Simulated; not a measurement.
# HS radical: how energies converge with the basis set

Aim: see how fast density functionals and correlated methods converge with the basis set for HS radical.

Method: one geometry, several basis sets; program: unnamed code, Gaussian basis.

Levels to be run: PBE0-D4/def2-SVP; ωB97M-V/def2-SVP; PBE0-D4/def2-QZVPP; ωB97M-V/def2-QZVPP; CCSD(T)/cc-pV(D+d)Z; CCSD(T)/cc-pV(T+d)Z; CCSD(T)/cc-pV(Q+d)Z; the functionals' def2-TZVPP values are taken from earlier runs.

**1. Structure used throughout**

An earlier PBE0-D4 in a triple-zeta def2 set relaxation fixed the geometry.

2 atoms, charge 0, spin multiplicity 2.

Atoms are counted from 1 here; the program's logs count them from 0.

Bond lengths: S1–H2 1.346 Å.

Geometry (Å):

```
S     0.5746   -0.1878    0.2955
H    -0.5746    0.1878   -0.2955
```

**2. PBE0-D4 in def2-SVP**

Input file in.yaml:

```yaml
crystal:
  periodic: [false, false, false]
  atoms:
    - {symbol: S, position_ang: [0.574563, -0.187812, 0.295460]}
    - {symbol: H, position_ang: [-0.574563, 0.187812, -0.295460]}
basis:
  gaussian: {orbitals: def2-SVP}
magnetization: {spin_polarized: true, initial_magnetization: 1}
hamiltonian: {xc: pbe0, dispersion: d4}
output: {orbitals: {seedname: orbitals}}
```

Command:

```sh
> dft run in.yaml --threads 2 --pin off --events-out ev --progress --plain --max-ram 32768MiB --backend cpu
```

Further steps of the session: ωB97M-V in def2-SVP; PBE0-D4 in def2-QZVPP; ωB97M-V in def2-QZVPP; CCSD(T) in cc-pV(D+d)Z; CCSD(T) in cc-pV(T+d)Z; CCSD(T) in cc-pV(Q+d)Z.

Before running them: what should the planned runs give, taken together? Wanted: MP2 correlation recovered, cc-pV(D+d)Z; MP2 correlation recovered, cc-pV(T+d)Z; MP2 correlation recovered, cc-pV(Q+d)Z; CCSD(T) limit from def2 sets; PBE0-D4: double and triple zeta above quadruple; ωB97M-V: double and triple zeta above quadruple.

As calculated:

```
                                                                 quantity          value
                                   MP2 correlation recovered, cc-pV(D+d)Z         65.1 %
                                   MP2 correlation recovered, cc-pV(T+d)Z         86.8 %
                                   MP2 correlation recovered, cc-pV(Q+d)Z         94.5 %
CCSD(T) limit from def2 sets (earlier runs) less the limit of this series        -56 meV
                          PBE0-D4: double and triple zeta above quadruple  4.13, 0.34 eV
                          ωB97M-V: double and triple zeta above quadruple  4.11, 0.33 eV
```

PBE0-D4 gains 3.79 eV from double to triple zeta, then 0.34 eV more. In cc-pV(D+d)Z MP2 holds 65 % of its limit, in cc-pV(Q+d)Z 95 %, while Hartree-Fock is within 0.031 eV in the largest set. A limit from the def2 sets, made apart, differs by 56 meV, a least measure of the doubt on such a limit. These are total energies; as a rule much of such shifts cancels in differences, which this series doesn't test.

**Sources of the measured values.**

HS is a diatomic radical with a single S–H σ bond and an unpaired electron in a π orbital that is essentially a sulfur 3p lone-pair orbital. All values here are taken from reference works.

The ground-state bond length is 1.341 Å [9], in line with the usual equilibrium distance. The harmonic frequency of the same state is 2697.0 cm⁻¹ [9]; this is an older value, and later measurements run from about the same figure to some 15 cm⁻¹ above it. The bond dissociation energy D₀ is given as 3.53 eV [8], which is low against the usual value of about 3.6 eV. As a D₀, it is smaller than the well depth of a calculated potential curve by the zero-point energy, about 0.17 eV.

The bond is only weakly polar, with a dipole moment of 0.758 D [7].

Removing an electron from the π shell takes 10.4219 ± 0.0004 eV [4]. Adding one fills that shell and gives closed-shell HS⁻; the electron affinity is listed as 2.319 ± 0.01 eV [5] and as 2.314 eV [6], a difference that lies within the uncertainty of the first.

For the gas-phase enthalpy of formation, the values are 143.0 ± 0.8 kJ/mol at 298 K [3], 138.5 ± 8 kJ/mol at 298 K [2] and 145 ± 20 kJ/mol [1]. They span 6.5 kJ/mol and agree within their uncertainties, the first being much the most tightly bounded.

Sources

[1] a printed reference work, on thermochemical and electrochemical data tables
[2] a printed reference work, on heats of formation of free radicals
[3] a printed reference work, on enthalpies of formation of free radicals
[4] a printed reference work, on ionisation energies of gas-phase atoms and small molecules
[5] a printed reference work, on electron affinities from negative-ion charge transfer reactions
[6] a printed reference work, on electron affinities and ionization of atoms and molecules
[7] a printed reference work, on electric dipole moments of small molecules
[8] a printed reference work, on spectroscopic constants of diatomic molecules
[9] a printed reference work, on ab initio calculations of small molecule properties

Run times: 9 of the runs behind this (inputs of 2 atoms) took 0.56 to 4.2 s of wall time each (median 1.5 s), on 2 threads of AMD EPYC 7R13. For example: PBE0-D4/def2-SVP single point, 0.56 s; PBE0-D4/def2-QZVPP single point, 1.2 s; CCSD(T)/cc-pV(D+d)Z single point, 1.3 s; wB97M-V/def2-TZVPP single point, 2.2 s; wB97M-V/def2-QZVPP single point, 2.2 s; CCSD(T)/cc-pV(Q+d)Z single point, 4.2 s. Each time covers all that its run computed. The hosts were shared with other jobs. The program was a development build.
